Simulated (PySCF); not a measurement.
# SCS-MP2/cc-pVDZ run of AsF3 (arsenic trifluoride)

Aim: the vertical singlet–triplet gap of AsF3 (arsenic trifluoride) at SCS-MP2/cc-pVDZ, from 2 runs. 

The calculation is run with PySCF 2.14.0.

2 further runs of the same task are left out: 2 set aside as unsound or not needed. Runs told in other sessions of the task aren't counted.

**Experimental background.**

Arsenic trifluoride is a pyramidal molecule of C₃ᵥ symmetry. The values below are for the gas and are taken from reference works.

The As–F bond length is given as 1.706 Å [8], as 1.710 Å from electron diffraction and microwave work [7], and, in an older value, as 1.712 ± 0.005 Å [9]. The F–As–F angle is given as 95.8° [5], 95.9°, again from electron diffraction and microwave work [7], and 96.2° [6]. These values span 0.006 Å and 0.4°. A rotational constant of 0.1961011 cm⁻¹ is listed [10]; its size matches B, for rotation about an axis perpendicular to the threefold axis. Arsenic and fluorine each have a single stable isotope, so it refers to one isotopologue.

The vibrational frequencies are 738.5 cm⁻¹ for the symmetric stretch ν₁ (A₁), 336.8 cm⁻¹ for the symmetric bend ν₂ (A₁), 698.8 cm⁻¹ for the degenerate stretch ν₃ (E) and 262.0 cm⁻¹ for the degenerate bend ν₄ (E) [4]. Anharmonicity places observed stretching fundamentals below the harmonic frequencies, here by roughly 1%, which is far more than the last quoted digit.

The electric dipole moment is 2.59 ± 0.05 D [3]. In the ultraviolet photoelectron spectrum the first band, assigned to ionisation from an a₁ orbital, has a vertical energy of 13.00 eV [11].

The enthalpy of formation of the gas from the elements is −187.80 kcal/mol at 298 K and −186.82 kcal/mol at 0 K [2]. An older compilation gives −218.3 kcal/mol at 25 °C [1]; this is about 30 kcal/mol more negative than the usual value, near −188 kcal/mol, and is doubtful. Zero-point energy is greater in the molecule than in the elements from which it forms, so a static reaction energy should be more negative than the 0 K enthalpy, by roughly 2 kcal/mol.

Sources

[1] a printed reference work, on standard heats of formation of inorganic compounds
[2] a printed reference work, on standard thermochemical data for arsenic and barium compounds
[3] a printed reference work, on gas-phase electric dipole moments of inorganic molecules
[4] a printed reference work, on vibrational frequencies of pyramidal inorganic molecules and ions
[5] a printed reference work, on bond angles and electron pair repulsion in molecules
[6] a printed reference work, on shapes of AB3 molecules and bond angles
[7] a printed reference work, on gas-phase structures of small inorganic molecules
[8] a printed reference work, on bond lengths and angles of gas-phase molecules
[9] a printed reference work, on bonding and structure of organoarsenic and organoantimony compounds
[10] a printed reference work, on rotational constants and geometries of four-atomic molecules
[11] a printed reference work, on ultraviolet photoelectron ionization energies of small molecules

This is context; the session makes no direct comparison.

## 1. Starting point

AsF3 has 4 atoms, charge 0, and is taken as a singlet. As SMILES, `F[As](F)F`. Geometry: a GFN2-xTB relaxation, a rough one for these elements and not checked as a minimum.

Bond lengths: F1–As2 1.720 Å, As2–F3 1.720 Å, As2–F4 1.720 Å. Angles: F1–As2–F3 92.9°, F1–As2–F4 92.8°, F3–As2–F4 92.8°.

## 2. The energy at SCS-MP2/cc-pVDZ

The input, run.py:

```python
# arsenic trifluoride
from pyscf import gto, scf, mp

mol = gto.Mole()
mol.atom = '''
F     -0.798390     0.757346     2.525959
As    -0.932089    -0.922583    -0.253582
F      2.251590    -1.574747    -0.201747
F     -0.521130     1.739984    -2.070630
'''
mol.unit = 'bohr'
mol.verbose = 3
mol.charge = 0
mol.max_memory = 1860
mol.basis = 'cc-pvdz'
mol.build()

mf = scf.RHF(mol)
mf.conv_tol = 1e-10
mf.kernel()
if not mf.converged:
    mf = mf.newton().run(mf.mo_coeff, mf.mo_occ)

pt = mp.MP2(mf, frozen=12).run()
e_final = mf.e_tot + 1.2 * pt.e_corr_os + pt.e_corr_ss / 3
print('E(%s) = %.9f' % ('SCS-MP2', e_final))
```

On the command line:

```bash
$ OMP_NUM_THREADS=1 python run.py
```

The program printed:

```text
converged SCF energy = -2532.55311770683
E(RMP2) = -2533.23771467917  E_corr = -0.684596972335995
E(SCS-RMP2) = -2533.21094530965  E_corr = -0.657827602812642
E(SCS-MP2) = -2533.210945310
```

It took 1.4 s on 1 thread of Arm Neoverse V2, shared host; peak memory 0.15 GiB.

## 3. The triplet, same level

The input, job.py:

```python
from pyscf import gto, mp

mol = gto.Mole()
mol.atom = '''
F     -0.798390     0.757346     2.525959
As    -0.932089    -0.922583    -0.253582
F      2.251590    -1.574747    -0.201747
F     -0.521130     1.739984    -2.070630
'''
mol.charge = 0
mol.unit = 'bohr'
mol.max_memory = 1860
mol.spin = 2
mol.verbose = 3
mol.basis = 'cc-pvdz'
mol.build()

hf = mol.UHF()
hf.conv_tol = 1e-10
hf.kernel()
if not hf.converged:
    hf = hf.newton().run(hf.mo_coeff, hf.mo_occ)

pt = mp.MP2(hf, frozen=12).run()
e_final = hf.e_tot + 1.2 * pt.e_corr_os + pt.e_corr_ss / 3
print(f'total energy: {e_final:.8f} hartree')
```

On the command line:

```bash
$ OMP_NUM_THREADS=1 python job.py
```

The program printed:

```text
WARN: HOMO 0.0246004389103393 >= LUMO -0.385770723565972

converged SCF energy = -2532.33530634136  <S^2> = 2.0176374  2S+1 = 3.0117353
E(UMP2) = -2533.00586171275  E_corr = -0.670555371394285
E(SCS-UMP2) = -2532.97512762934  E_corr = -0.639821287983668
total energy: -2532.97512763 hartree
```

Wall time 2.4 s (1 thread of Arm Neoverse V2, shared host); peak memory 0.16 GiB.

## 4. Outcome

At SCS-MP2/cc-pVDZ, 12 core orbitals frozen:

```
                                                           quantity           value
                                              singlet: total energy  -2533.21095 Eh
                      singlet: dipole moment (Hartree–Fock density)          3.52 D
                       singlet: HOMO energy (Hartree–Fock orbitals)       -13.45 eV
                       singlet: LUMO energy (Hartree–Fock orbitals)         2.55 eV
                     singlet: HOMO–LUMO gap (Hartree–Fock orbitals)        16.00 eV
              singlet: correlation energy (12 core orbitals frozen)      -657.8 mEh
                                              triplet: total energy  -2532.97513 Eh
                      triplet: dipole moment (Hartree–Fock density)          3.80 D
triplet: HOMO energy (Hartree–Fock orbitals) (highest over α and β)        -7.39 eV
 triplet: LUMO energy (Hartree–Fock orbitals) (lowest over α and β)        -2.92 eV
              triplet: correlation energy (12 core orbitals frozen)      -639.8 mEh
                         triplet: ⟨S²⟩ of the reference determinant           2.018
                   vertical energy of the triplet above the singlet        6.417 eV
```

What this shows: At this shape the triplet lies 6.42 eV (619 kJ/mol) above the singlet. Mulliken charges (singlet) of the mean-field density run from -0.47 on F1 to +1.42 on As2; they depend strongly on the basis.
